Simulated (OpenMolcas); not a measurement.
# ClF (chlorine monofluoride): MP2/pcseg-2

Wanted: the energy of ClF (chlorine monofluoride). 

The calculation is run with OpenMolcas 26.06.

4 further runs of the same task are left out: 4 set aside as unsound or not needed.

**Experimental background.**

These values for the free ClF molecule come from reference works and suit a general check of a calculation better than a fine test.

The equilibrium Cl–F distance is given as $1.63$ Å [4], and a second compilation has $1.6281$ Å [5]. The two agree on rounding, and the equilibrium distance can be set directly beside a computed energy minimum.

For the bond dissociation energy, the compiled values are $61.0$ kcal/mol at 298 K [1], $60.5$ kcal/mol [2] and $60.3$ kcal/mol [3], a span of $0.7$ kcal/mol. A static bond energy computed without spin-orbit coupling lies above the 0 K dissociation energy by roughly 2 kcal/mol, about half of it zero-point energy and half the spin-orbit lowering of the free atoms, while the 298 K enthalpy is itself roughly 1 kcal/mol above the 0 K value.

The formation enthalpies agree less well. At 298 K one compilation gives $-13.5$ kcal/mol [10] and another $-50.3$ kJ/mol [11], or about $-12$ kcal/mol; an old value for 0 K is $-12.12 \pm 0.6$ kcal/mol [9]. The quantity hardly changes between these temperatures, so all three can be compared. Taken with the well-known enthalpies of the free atoms, the 298 K bond energy implies about $-13$ kcal/mol, which favours the more negative figure; the other two are doubtful.

The dipole moment is $0.88$ D [4] or $0.89$ D [6], which tests the magnitude of a computed dipole to about a hundredth of a debye.

The quadrupole coupling constant $eqQ$ of $^{35}$Cl is $-146.0$ MHz [8], and the same magnitude appears unsigned in another compilation [7]. A computed field gradient at chlorine must first be converted with a nuclear quadrupole moment, whose adopted value affects the comparison.

Sources

[1] a printed reference work, on bond dissociation energies of gaseous molecules
[2] a printed reference work, on bond properties of heteronuclear diatomic molecules
[3] a printed reference work, on bond lengths and energies of heteronuclear diatomics
[4] a printed reference work, on bond lengths and dipole moments of small molecules
[5] a printed reference work, on bond force constants and lengths of diatomic molecules
[6] a printed reference work, on preparation and properties of halogen fluorides
[7] a printed reference work, on nuclear quadrupole coupling in diatomic halides
[8] a printed reference work, on nuclear quadrupole coupling constants in molecules
[9] a printed reference work, on enthalpies of formation of small gas molecules
[10] a printed reference work, on thermodynamic properties of gaseous interhalogen compounds
[11] a printed reference work, on standard thermodynamic properties of inorganic substances

The runs below aren't set against these values.

## Step 1: The molecule

ClF has 2 atoms, charge 0, and is taken as a singlet. SMILES: `FCl`. Geometry: relaxed at GFN2-xTB.

Bond lengths: F1–Cl2 1.682 Å.

## Step 2: A single-point energy at MP2/pcseg-2

Input file job.input:

```
>>> EXPORT MOLCAS_PRINT=2

&gateway
 baslib=$CurrDir
 coord
 2
 angstrom
 F        0.000000       0.000000       0.000000
 Cl       0.000000       0.000000       1.682250
 basis=pcseg-2
 group=NoSym

&seward

&scf
 prorbitals=0

&mbpt2
 frozen=6
```

The basis set pcseg-2 is read from a file made from the Basis Set Exchange's data (not shown).

The run is started by

```
export MOLCAS_MEM=1860
pymolcas job.input > job.log
```

Standard output:

```text
--- Start Module: gateway ---

                                              &GATEWAY

                       available to each process: 1.9 GB of memory, 1 thread

 Basis Set     1 Label: F.PCSEG-2
 Basis set is read from library:.
 basistype.tbl is not found

 Basis Set     2 Label: CL.PCSEG-2
 Basis set is read from library:.
 basistype.tbl is not found

++    Symmetry information:
      ---------------------

                    Character Table for C1

                             E
                    a        1  x, y, xy, Rz, z, xz, Ry, yz, Rx, I
--

++    Basis set information:
      ----------------------

      Basis set label: F.PCSEG-2.........

      Electronic valence basis set:
      ------------------
      Associated Effective Charge   9.000000 au
      Associated Actual Charge      9.000000 au
      Nuclear Model: Point charge

      Shell  nPrim  nBasis  Cartesian Spherical Contaminant
         s      11       4        X
         p       6       3        X
         d       2       2                 X
         f       1       1                 X

      Basis set label: CL.PCSEG-2.........

      Electronic valence basis set:
      ------------------
      Associated Effective Charge  17.000000 au
      Associated Actual Charge     17.000000 au
      Nuclear Model: Point charge

      Shell  nPrim  nBasis  Cartesian Spherical Contaminant
         s      15       5        X
         p      11       4        X
         d       2       2                 X
         f       1       1                 X
--

++    Molecular structure info:
      -------------------------

                    ************************************************
                    **** Cartesian Coordinates / bohr, angstrom ****
                    ************************************************

     Center  Label                x              y              z                     x              y              z
        1      F1               0.000000       0.000000       0.000000              0.000000       0.000000       0.000000
        2      CL2              0.000000       0.000000       3.178992              0.000000       0.000000       1.682250
--

            Nuclear Potential Energy             48.12846676 au

--- Stop Module: gateway /rc=_RC_ALL_IS_WELL_ ---

--- Start Module: seward ---

                                              &SEWARD

                       available to each process: 1.9 GB of memory, 1 thread

               SEWARD will generate:
                  Multipole Moment integrals up to order  2
                  Kinetic Energy integrals
                  Nuclear Attraction integrals (point charge)
                  One-Electron Hamiltonian integrals
                  Velocity integrals
                  Orbital angular momentum around (  0.0000   0.0000   2.0599 )
                  Velocity quadrupole around (  0.0000   0.0000   2.0599 )
                  Two-Electron Repulsion integrals

                   Integrals are discarded if absolute value <: 1.00E-14
                   Integral cutoff threshold is set to       <: 1.00E-16

            Nuclear Potential Energy             48.12846676 au

      Basis set specifications :
      Symmetry species         a
      Basis functions           64

--- Stop Module: seward /rc=_RC_ALL_IS_WELL_ ---

--- Start Module: scf ---

                                                &SCF

                       available to each process: 1.9 GB of memory, 1 thread

++    Input section:
      --------------

      Header of the integral files:

      Cartesian coordinates in angstrom:
      -----------------------------------------------------
      No.  Label        X            Y            Z
      -----------------------------------------------------
       1   F1         0.00000000   0.00000000   0.00000000
       2   CL2        0.00000000   0.00000000   1.68225000
      -----------------------------------------------------
      Nuclear repulsion energy =   48.12846676
--

++    Orbital specifications:
      -----------------------

      Symmetry species               1
                                     a
      Frozen orbitals                0
      Occupied orbitals             13
      Secondary orbitals            51
      Deleted orbitals               0
      Total number of orbitals      64
      Number of basis functions     64
--

      Molecular charge                           0.000

++    Optimization specifications:
      ----------------------------

      SCF Algorithm: Conventional
      Minimized density differences are used
      Number of density matrices in core                 5
      Maximum number of NDDO SCF iterations            400
      Maximum number of HF SCF iterations              400
      Threshold for SCF energy change             1.00E-09
      Threshold for density matrix                1.00E-04
      Threshold for Fock matrix                   1.50E-04
      Threshold for linear dependence             1.00E-09
      Threshold at which DIIS is turned on        1.50E-01
      Maximum depth in the DIIS procedure                5
      Maximum depth in the BFGS Hessian update          30
      Threshold at which QNR/C2DIIS is turned on  7.50E-02
      Threshold for Norm(delta) (QNR/C2DIIS)      1.00E-03
      All orbitals punched on: SCFORB
--

      Input vectors read from INPORB
      Orbital file label: *Guess orbitals

++ Convergence information
                                   SCF        iterations: Energy and convergence statistics

Iter     Tot. SCF        One-elec.       Two-elec.     Energy      Max Dij or  Max Fij      DNorm      TNorm      AccCon     Time
         Energy          Energy          Energy        Change      Delta Norm                                                in Sec.
   1  -558.753738065  -869.069573075   262.187368247   0.00E+00    2.14E-01*   2.67E-01*    6.84E+00   1.42E+02   None         0.
   2  -558.863721375  -869.850468090   262.858279952  -1.10E-01*   1.47E-01*   5.73E-02*    8.06E-01   1.42E+02   EDIIS        0.
   3  -558.878113351  -870.148987184   263.142407070  -1.44E-02*   1.46E-02*   2.72E-02*    3.63E-01   1.42E+02   c2DIIS       0.
   4  -558.892220274  -869.831774910   262.811087872  -1.41E-02*   7.03E-03*   4.03E-03*    6.52E-02   1.42E+02   QNRc2DIIS    0.
   5  -558.892357910  -869.910278675   262.889454002  -1.38E-04*   3.99E-03*   2.01E-03*    1.31E-02   1.42E+02   QNRc2DIIS    0.
   6  -558.892390345  -869.888653064   262.867795955  -3.24E-05*   9.08E-04    3.97E-04*    3.03E-03   1.42E+02   QNRc2DIIS    0.
   7  -558.892392751  -869.878966060   262.858106546  -2.41E-06*   4.27E-04    1.73E-04*    8.04E-04   1.42E+02   QNRc2DIIS    0.
   8  -558.892393183  -869.881563124   262.860703177  -4.33E-07*   2.22E-04    7.63E-05     2.30E-04   1.42E+02   QNRc2DIIS    0.
   9  -558.892393236  -869.882316560   262.861456561  -5.27E-08*   1.93E-05    8.34E-06     1.04E-04   1.42E+02   QNRc2DIIS    0.
  10  -558.892393237  -869.882290979   262.861430979  -6.99E-10    3.29E-06    1.25E-06     7.22E-05   1.42E+02   QNRc2DIIS    0.

       Convergence after  10 Iterations
--

 *****************************************************************************************************************************
 *                                             SCF/KS-DFT Program, Final results                                             *
 *                                                       Final Results                                                       *
 *****************************************************************************************************************************

::    Total SCF energy                               -558.8923932366
      One-electron energy                            -869.8822909791
      Two-electron energy                             262.8614309789
      Nuclear repulsion energy                         48.1284667637
      Kinetic energy (interpolated)                   559.4955139542
      Virial theorem                                    0.9989220276
      Total spin, S(S+1)                                0.0000000000
      Total spin, S                                     0.0000000000
      Max non-diagonal density matrix element           0.0000044680
      Max non-diagonal Fock matrix element              0.0000013112

      No orbitals printed

++    Molecular charges:
      ------------------

      Mulliken charges per centre
      ---------------------------

                F1      CL2
      Total    9.2539 16.7461

      N-E     -0.2539  0.2539

      Total electronic charge=   26.000000

      Total            charge=   -0.000000
--

++    Molecular properties:
      ---------------------

      Charge (e):
                      =   -0.0000
      Dipole Moment (debye):
      Origin of the operator (angstrom)=    0.0000    0.0000    1.0900
                   X=  1.0168E-15               Y=  8.5308E-16               Z=  1.4451E+00           Total=  1.4451E+00
      Quadrupole Moment (debye*angstrom):
      Origin of the operator (angstrom)=    0.0000    0.0000    1.0900
                  XX= -1.7448E+01              XY= -2.0166E-15              XZ= -4.1824E-17              YY= -1.7448E+01
                  YZ=  8.9736E-16              ZZ= -1.6212E+01
      In traceless form (debye*angstrom)
                  XX= -6.1836E-01              XY= -3.0248E-15              XZ= -6.2735E-17              YY= -6.1836E-01
                  YZ=  1.3460E-15              ZZ=  1.2367E+00
--

--- Stop Module: scf /rc=_RC_ALL_IS_WELL_ ---

--- Start Module: mbpt2 ---

                                               &MBPT2

                       available to each process: 1.9 GB of memory, 1 thread

WARNING!
Default frozen orbitals as non valence orbitals is overwritten by user input.
Default values:   6

      Cartesian coordinates in angstrom:
      -----------------------------------------------------
      No.  Label        X            Y            Z
      -----------------------------------------------------
       1   F1         0.00000000   0.00000000   0.00000000
       2   CL2        0.00000000   0.00000000   1.68225000
      -----------------------------------------------------
      Nuclear repulsion energy =   48.12846676

      Contents of RUNFILE file:
      -------------------------

      Symmetry species                           1
                                                 a
      Number of basis functions                 64
      Frozen occupied orbitals                   6
      Active occupied orbitals                   7
      Active external orbitals                  51
      Deleted external orbitals                  0

      Reference numbers of frozen occupied orbitals according to the original input sequence
      symmetry species 1                        1  2  3  4  5  6

      Energies of the active occupied orbitals

      symmetry species 1                    -1.618930     -1.108422     -0.713887     -0.713887     -0.684369
                                            -0.500668     -0.500668

      Energies of the active external orbitals

      symmetry species 1                     0.036709      0.424928      0.434140      0.434140      0.581878
                                             0.592783      0.592783      0.678572      0.757428      0.757428
                                             0.821388      0.821388      0.872113      1.163011      1.974124
                                             1.974124      2.051200      2.051200      2.398983      2.398983
                                             2.412354      2.434491      2.434491      2.478757      2.490778
                                             2.490778      2.724392      2.724392      2.853501      3.331075
                                             3.331075      3.550994      3.896161      3.896161      3.965133
                                             3.965133      4.449508      4.780802      4.780802      4.799421
                                             4.799421      4.814383      5.091094      5.091094      5.674928
                                             8.067564      8.067564      8.242920      8.242920      8.713622
                                            32.359306

      ********************************************************************************************************
      *                                               Results                                                *
      ********************************************************************************************************

 Conventional algorithm used...

       SCF energy                           =     -558.8923932366 a.u.
       Second-order correlation energy      =       -0.4316650001 a.u.

       Total energy                         =     -559.3240582367 a.u.
       Reference weight ( Cref**2 )         =        0.89622

::    Total MBPT2 energy                             -559.3240582367

       Zeroth-order energy (E0)             =     -296.0309622577 a.u.

       Shanks-type energy S1(E)             =     -559.3247682730 a.u.

       Data processing and timing information:

       Section                                              time(sec)
                                                          CPU  Elapsed

      Input data processing                              0.01      0.03
      Transformation of integrals                        0.03      0.04
      MBPT2 calculations (BJAI)                          0.01      0.00
      Total MBPT2 calculations                           0.05      0.07

--- Stop Module: mbpt2 /rc=_RC_ALL_IS_WELL_ ---

.##################.
.# Happy landing! #.
.##################.

    Timing: Wall=2.15 User=1.49 System=0.63
```

It took 2.4 s on 1 thread of Arm Neoverse V1, shared host; peak memory 0.4 GiB.

## Step 3: Summary of results

At MP2/pcseg-2, 6 core orbitals frozen:

| quantity | value |
| --- | --- |
| total energy | -559.32406 Eh |
| dipole moment (mean-field density) | 1.45 D |
| HOMO energy (Hartree–Fock orbitals) | -13.62 eV |
| LUMO energy (Hartree–Fock orbitals) | 1.00 eV |
| HOMO–LUMO gap (Hartree–Fock orbitals) | 14.62 eV |
| correlation energy (6 core orbitals frozen) | -431.7 mEh |
